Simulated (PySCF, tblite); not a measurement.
# Bromine monochloride (BrCl): isotopologues and vibrational averages

How do isotopes change the rotational constants and shieldings of Bromine monochloride (BrCl) (`ClBr`)?

Programs: PySCF 2.14.0 with density-fitted response routines of our own, and tblite 0.8.0. All values are computed, except where a source is named. Atoms count from 0 throughout.

**Experimental background.**

The values below refer to the gaseous diatomic molecule and come from reference works.

Microwave spectroscopy gives an equilibrium bond length r_e of 2.136091 ± 0.000021 Å [4]. Other compiled bond lengths are 2.138 Å [6] and 2.14 Å, the latter resting mainly on molecular spectroscopy [5]. Because r_e refers to the minimum of the potential curve, it can be compared directly with a calculated minimum, without a vibrational correction.

The energy for dissociation into gaseous Br and Cl atoms is listed as 51.5 kcal/mol at 298 K [1]. Compiled bond energies are 51.5 kcal/mol [2] and 52.1 kcal/mol [3]. The formation enthalpy at 298 K, combined with the well-known enthalpies of the atoms, leads to slightly more than 52 kcal/mol, which favours the higher figure at that temperature. A static calculation without spin–orbit coupling should give a larger well depth. Fine structure of the separated atoms, chiefly bromine, lowers the measured energy by about 4 kcal/mol, and zero-point motion lowers it by a further 0.6 kcal/mol or so. Thermal enthalpy at 298 K restores about 0.7 kcal/mol.

The standard enthalpy of formation of the gas is 14.6 kJ/mol [7], also given as 3.50 kcal/mol at 298 K [8]. At 0 K it is 5.28 kcal/mol [9]. The two temperatures involve different reference states, since bromine is liquid at 298 K and crystalline at 0 K.

The electric dipole moment has a magnitude of 0.52 D [10].

The nuclear quadrupole coupling constant eQq/h of ³⁵Cl, from hyperfine structure in the microwave rotational spectrum, is −103.6 MHz [12]; a 1955 compilation gives the same magnitude [11]. This is an early value, and later microwave work puts the magnitude roughly 1 % lower. For ⁷⁹Br the magnitude is 876.8 MHz [11].

Sources

[1] a printed reference work, on bond dissociation energies of gaseous molecules
[2] a printed reference work, on lone pairs, electronegativity and diatomic bond energies
[3] a printed reference work, on bond properties of heteronuclear diatomic molecules
[4] a printed reference work, on nuclear moments and diatomic microwave bond lengths
[5] a printed reference work, on bond energies and bond lengths of simple molecules
[6] a printed reference work, on bond force constants and lengths of diatomic molecules
[7] a printed reference work, on standard thermodynamic properties of inorganic substances
[8] a printed reference work, on thermodynamic properties of gaseous interhalogen compounds
[9] a printed reference work, on thermochemical properties of bromine and cadmium compounds
[10] a printed reference work, on molecular shape, bond polarity and dipole moments
[11] a printed reference work, on nuclear quadrupole coupling in diatomic halides
[12] a printed reference work, on nuclear quadrupole coupling constants and chemical bonding

This is context; the session makes no direct comparison.

### Step 1. The starting structure

2 atoms, charge 0, multiplicity 1; geometry from: force field or distance geometry start.

Bonds of the start (Å): Cl0–Br1 2.28.

### Step 2. GFN2-xTB relaxation, lowest of a short conformer search

The job: settings as JSON, then the geometry in Å.

```
{"job": {"xc": "GFN2-xTB", "basis": "xTB", "kind": "relax"}, "charge": 0, "multiplicity": 1}
Cl     1.145100    -0.012200    -0.010600
Br    -1.134000     0.017300    -0.046000
```

On the command line:

```bash
$ OMP_NUM_THREADS=1 python ens_run.py task.json out
```

This one command runs the whole study; its stages follow in the order run.

Standard output:

```text
step      E/eV     max force
  0    -234.66790    1.411
  1    -234.71857    1.092
  2    -234.77112    0.467
  3    -234.77860    0.090
  4    -234.77892    0.006
  5    -234.77892    0.000
```

The energy fell by 0.111 eV, and the atoms moved 0.07 Å (root mean square).

### Step 3. Tight optimisation and Hessian

The job: settings as JSON, then the geometry in Å.

```
{"job": {"xc": "PBE0", "basis": "pcSseg-2", "grid": 2, "temperatures": [100, 400], "kind": "geom"}, "charge": 0, "multiplicity": 1}
Cl     1.073087    -0.011302    -0.011684
Br    -1.062060     0.016375    -0.044911
```

Standard output:

```text
step   0  E = -82558.0391668 eV  max force = 0.00830
step   1  E = -82558.0391683 eV  max force = 0.00383
step   2  E = -82558.0391687 eV  max force = 0.00038
step   3  E = -82558.0391687 eV  max force = 0.00038
harmonic wavenumbers (cm-1): 457.9
```

Run time: 34 s. Hardware: 1 thread of Arm Neoverse V1, shared host; peak memory 0.52 GiB.

### Step 4. Displacements along the modes, parent

The job: settings as JSON, then the geometry in Å.

```
{"job": {"xc": "PBE0", "basis": "pcSseg-2", "grid": 2, "temperatures": [100, 400], "kind": "vib", "mass_numbers": [35, 79]}, "charge": 0, "multiplicity": 1}
Cl     1.073309    -0.011305    -0.011680
Br    -1.062281     0.016378    -0.044914
```

Standard output:

```text
mode    cm-1    km/mol   phi_rrr   E(+)/cm-1  E(-)/cm-1
  1    457.87     2.02     115.7      86.71      78.38
```

It took 6.9 s on 1 thread of Arm Neoverse V1, shared host; peak memory 0.5 GiB.

### Step 5. Displacements along the modes, 81Br at atom 1

The job: settings as JSON, then the geometry in Å.

```
{"job": {"xc": "PBE0", "basis": "pcSseg-2", "grid": 2, "temperatures": [100, 400], "kind": "vib", "mass_numbers": [35, 81]}, "charge": 0, "multiplicity": 1}
Cl     1.073309    -0.011305    -0.011680
Br    -1.062281     0.016378    -0.044914
```

Standard output:

```text
mode    cm-1    km/mol   phi_rrr   E(+)/cm-1  E(-)/cm-1
  1    456.13     2.01     115.1      86.37      78.09
```

Wall time 7 s (1 thread of Arm Neoverse V1, shared host); peak memory 0.5 GiB.

### Step 6. Displacements along the modes, 37Cl at atom 0

The job: settings as JSON, then the geometry in Å.

```
{"job": {"xc": "PBE0", "basis": "pcSseg-2", "grid": 2, "temperatures": [100, 400], "kind": "vib", "mass_numbers": [37, 79]}, "charge": 0, "multiplicity": 1}
Cl     1.073309    -0.011305    -0.011680
Br    -1.062281     0.016378    -0.044914
```

Standard output:

```text
mode    cm-1    km/mol   phi_rrr   E(+)/cm-1  E(-)/cm-1
  1    449.22     1.95     112.5      85.03      76.94
```

Run time: 6.9 s. Hardware: 1 thread of Arm Neoverse V1, shared host; peak memory 0.5 GiB.

### Step 7. Displacements along the modes, 37Cl at atom 0, 81Br at atom 1

The job: settings as JSON, then the geometry in Å.

```
{"job": {"xc": "PBE0", "basis": "pcSseg-2", "grid": 2, "temperatures": [100, 400], "kind": "vib", "mass_numbers": [37, 81]}, "charge": 0, "multiplicity": 1}
Cl     1.073309    -0.011305    -0.011680
Br    -1.062281     0.016378    -0.044914
```

Standard output:

```text
mode    cm-1    km/mol   phi_rrr   E(+)/cm-1  E(-)/cm-1
  1    447.45     1.93     111.8      84.69      76.64
```

It took 6.9 s on 1 thread of Arm Neoverse V1, shared host; peak memory 0.5 GiB.

### Step 8. Vibrational averages by isotopologue

The job: settings as JSON, then the geometry in Å.

```
{"job": {"xc": "PBE0", "basis": "pcSseg-2", "grid": 2, "temperatures": [100, 400], "kind": "iso"}, "charge": 0, "multiplicity": 1}
Cl     1.073309    -0.011305    -0.011680
Br    -1.062281     0.016378    -0.044914
```

Standard output:

```text
parent
  Be/MHz None 4571.081 4571.081
  B0/MHz None 4560.739 4560.739
  ZPE/cm-1 228.9
  <sigma>(0 K)/ppm 872.086 1320.935
81Br at atom 1
  Be/MHz None 4536.425 4536.425
  B0/MHz None 4526.2 4526.2
  ZPE/cm-1 228.1
  <sigma>(0 K)/ppm 872.120 1321.047
37Cl at atom 0
  Be/MHz None 4399.957 4399.957
  B0/MHz None 4390.191 4390.191
  ZPE/cm-1 224.6
  <sigma>(0 K)/ppm 872.255 1321.493
37Cl at atom 0, 81Br at atom 1
  Be/MHz None 4365.302 4365.302
  B0/MHz None 4355.65 4355.65
  ZPE/cm-1 223.7
  <sigma>(0 K)/ppm 872.289 1321.608
```

Rotational constants (MHz) at equilibrium and in the ground state:

```csv
isotopologue,Be,B0,zero-point change (cm⁻¹)
parent,4571.1,4560.7,0.0
81Br at atom 1,4536.4,4526.2,-0.9
37Cl at atom 0,4400.0,4390.2,-4.3
"37Cl at atom 0, 81Br at atom 1",4365.3,4355.6,-5.2
```

Shieldings of the first species (ppm): at equilibrium, the vibrational parts at 0 K, and the averages:

```csv
atom,equilibrium,anharmonic,harmonic,0 K,100 K,400 K
Cl0,880.99,-5.71,-3.19,872.09,871.35,865.00
Br1,1350.41,-19.02,-10.46,1320.94,1318.50,1297.43
```

Isotope effects on the shieldings at 0 K (ppb; positive means more shielded):

```csv
atom,81Br at atom 1,37Cl at atom 0,"37Cl at atom 0, 81Br at atom 1"
Cl0,34,168,203
Br1,112,558,673
```

### Step 9. What came out

| quantity | value |
| --- | --- |
| point group | C∞v |
| B0 of the first species | 4560.7 MHz |
| zero-point energy | 229 cm⁻¹ |
| zero-point change of σ(Br1) | -29.48 ppm |

Zero-point motion changes the shielding of Br1 most, by -29.48 ppm. The largest secondary isotope effect is 558 ppb on Br1, 1 bond from the change (37Cl at atom 0). Spin-orbit coupling is left out, which matters at and beside the heavy atoms.
